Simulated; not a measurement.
**U-wB97X/STO-3G run of PO (Phosphorus monoxide)**

Aim: the vertical ionisation energy of PO (Phosphorus monoxide) at U-wB97X/STO-3G, from 2 runs. 

Program for the calculation: unnamed code.

36 further runs of the same task are left out: 5 that didn't finish, 31 set aside as unsound or not needed.

**What is known from experiment.**

Q: How long is the bond?
A: Ultraviolet spectroscopy gives an equilibrium length $r_e = 1.4759$ Å [6]. An older compiled distance is $147.4$ pm [5]. Another old value, $1.449$ Å [4], is too short: it disagrees with the rotational constant below, whereas $1.4759$ Å fits it.

Q: What is the rotational constant?
A: For $^{31}\mathrm{P}^{16}\mathrm{O}$ in its $X\,^2\Pi$ ground state, the compiled $B_e$ is $0.7337$ cm$^{-1}$ [1].

Q: How far is the ground state split?
A: The two components of $X\,^2\Pi$ lie $223.8$ cm$^{-1}$ apart, an old value read from the heads of electronic bands [8].

Q: How strongly does PO bind an electron?
A: Compiled electron affinities of the neutral radical are $1.092$ eV [3] and $1.11$ eV [2], the latter being the older value. Spin-orbit coupling lowers neutral PO by half the doublet splitting, so a calculation without it overestimates the affinity by roughly $0.01$ eV on this account.

Q: How strong is the bond?
A: The compiled bond energy is $141$ kcal/mol [7]. Zero-point vibration takes up roughly $2$ kcal/mol of the well depth, so a static calculation should give a larger figure than a dissociation energy counted from the lowest vibrational level.

Sources

[1] a printed reference work, on spectroscopic constants of diatomic molecules
[2] a printed reference work, on molecular dipole moments, polarizabilities and electron affinities
[3] a printed reference work, on electron affinities of atoms and small molecules
[4] a printed reference work, on dissociation energies and lengths of chemical bonds
[5] a printed reference work, on bond energies and lengths of gaseous monoxides
[6] a printed reference work, on gas-phase molecular structures of inorganic molecules
[7] a printed reference work, on lone pairs, electronegativity and diatomic bond energies
[8] a printed reference work, on spectroscopic constants of diatomic molecules

The runs below aren't set against these values.

**1. The structure to begin with**

PO has 2 atoms, charge 0, and is taken as a doublet. As SMILES, `O=[P]`. The coordinates come from a PBE0-D4/def2-TZVP relaxation.

Bond lengths: O1–P2 1.474 Å.

**2. The energy at U-wB97X/STO-3G**

run.yaml reads:

```yaml
crystal:
  periodic: [false, false, false]
  atoms:
    - {symbol: O, position_ang: [0.000000, -0.000000, -0.009450]}
    - {symbol: P, position_ang: [-0.000000, 0.000000, 1.464540]}
basis:
  gaussian:
    orbitals: STO-3G
magnetization:
  spin_polarized: true
  initial_magnetization: 1
accuracy: high
hamiltonian:
  xc: {name: wB97X}
```

Run with:

```sh
$ dft run run.yaml --threads 1 --pin off --max-ram 3480MiB --events-out events.jsonl --progress --plain --runs-dir runs
```

Output:

```text
Warning: RAYON_NUM_THREADS=1 ignored (pool sized by the plan → 1); use --threads N
Functional definition: wB97X
  name "wB97X"
  parameter omega = 0.3/bohr
  parameter cx = 0.157706
  parameter cx1 = 0.726479
  parameter cx2 = 1.04760
  parameter cx3 = -5.70635
  parameter cx4 = 13.2794
  parameter css1 = -4.33879
  parameter css2 = 18.2308
  parameter css3 = -31.7430
  parameter css4 = 17.2901
  parameter cos1 = 2.37031
  parameter cos2 = -11.3995
  parameter cos3 = 6.58405
  parameter cos4 = -3.78132
  exchange = spin_sum(e_x_unif_sr(omega)*poly(b97_u_x, 1 - cx, cx1, cx2, cx3, cx4)) + cx*exact_x_sr(omega)
      + exact_x_lr(omega)
  correlation = spin_sum(e_c_pw_same_spin*poly(b97_u_same, 1, css1, css2, css3, css4))
      + integral(e_c_pw_opposite_spin*poly(b97_u_opposite, 1, cos1, cos2, cos3, cos4))
224 factors; integrals over basis functions are off by at most 1.2e-8 eV
90 factors; integrals over basis functions are off by at most 2.2e-9 eV
mean field evaluation 1: about -11196.6223 eV, gradient 1.9e1 eV
mean field evaluation 2: about -11191.8728 eV, gradient 3.7e1 eV
mean field evaluation 4: about -11199.3650 eV, gradient 1.5e-1 eV
mean field evaluation 8: about -11199.3598 eV, gradient 3.9e-2 eV
mean field evaluation 16: about -11199.3600 eV, gradient 3.4e-6 eV
mean field -11199.36001883 eV, -411.5688894933 hartree, gradient 5.4e-8 eV, S^2 0.750314; 0 other end points of the search recorded, 0 dependent functions left out
reference -11199.36001798 eV, -411.5688894619 hartree; 12, 11 occupied and 2, 3 virtual orbitals, 224 factors
Total energy: -11199.36001798 eV, -411.5688894619 hartree
```

Run time: 2.9 s. Hardware: 1 thread of Intel Xeon Platinum 8488C (Sapphire Rapids), shared host; peak memory 0.28 GiB.

**3. The singlet cation, same level**

run.yaml reads:

```yaml
crystal:
  periodic: [false, false, false]
  atoms:
    - {symbol: O, position_ang: [0.000000, -0.000000, -0.009450]}
    - {symbol: P, position_ang: [-0.000000, 0.000000, 1.464540]}
basis:
  gaussian: {orbitals: STO-3G}
total_charge: 1
hamiltonian: {xc: {name: wB97X}}
accuracy: high
```

Run with:

```sh
$ dft run run.yaml --threads 1 --pin off --max-ram 3480MiB --events-out events.jsonl --progress --plain --runs-dir runs
```

Output, cut to the lines that bear on the results:

```text
Warning: RAYON_NUM_THREADS=1 ignored (pool sized by the plan → 1); use --threads N
Functional definition: wB97X
  name "wB97X"
[...]
      + exact_x_lr(omega)
[...]
      + integral(e_c_pw_opposite_spin*poly(b97_u_opposite, 1, cos1, cos2, cos3, cos4))
224 factors; integrals over basis functions are off by at most 1.2e-8 eV
89 factors; integrals over basis functions are off by at most 2.2e-9 eV
[...]
mean field -11194.11629334 eV, -411.3761861358 hartree, gradient 9.1e-9 eV, S^2 0.000000; 0 other end points of the search recorded, 0 dependent functions left out
reference -11194.11629245 eV, -411.3761861029 hartree; 11, 11 occupied and 3, 3 virtual orbitals, 224 factors
Total energy: -11194.11629245 eV, -411.3761861029 hartree
```

Wall time 1.4 s (1 thread of Intel Xeon Platinum 8488C (Sapphire Rapids), shared host); peak memory 0.18 GiB.

**4. Results**

At U-wB97X/STO-3G:

| quantity | value |
| --- | --- |
| doublet PO: total energy | -411.56889 Eh |
| doublet PO: ⟨S²⟩ | 0.750 |
| singlet cation: total energy | -411.37619 Eh |
| vertical ionisation energy (to the singlet cation) | 5.244 eV |

What this shows: Removing an electron at fixed nuclei costs 5.24 eV (506 kJ/mol). Only the singlet of the ionised species was computed; a triplet could lie lower. In a minimal basis such a difference can be off by several eV, whatever the method.
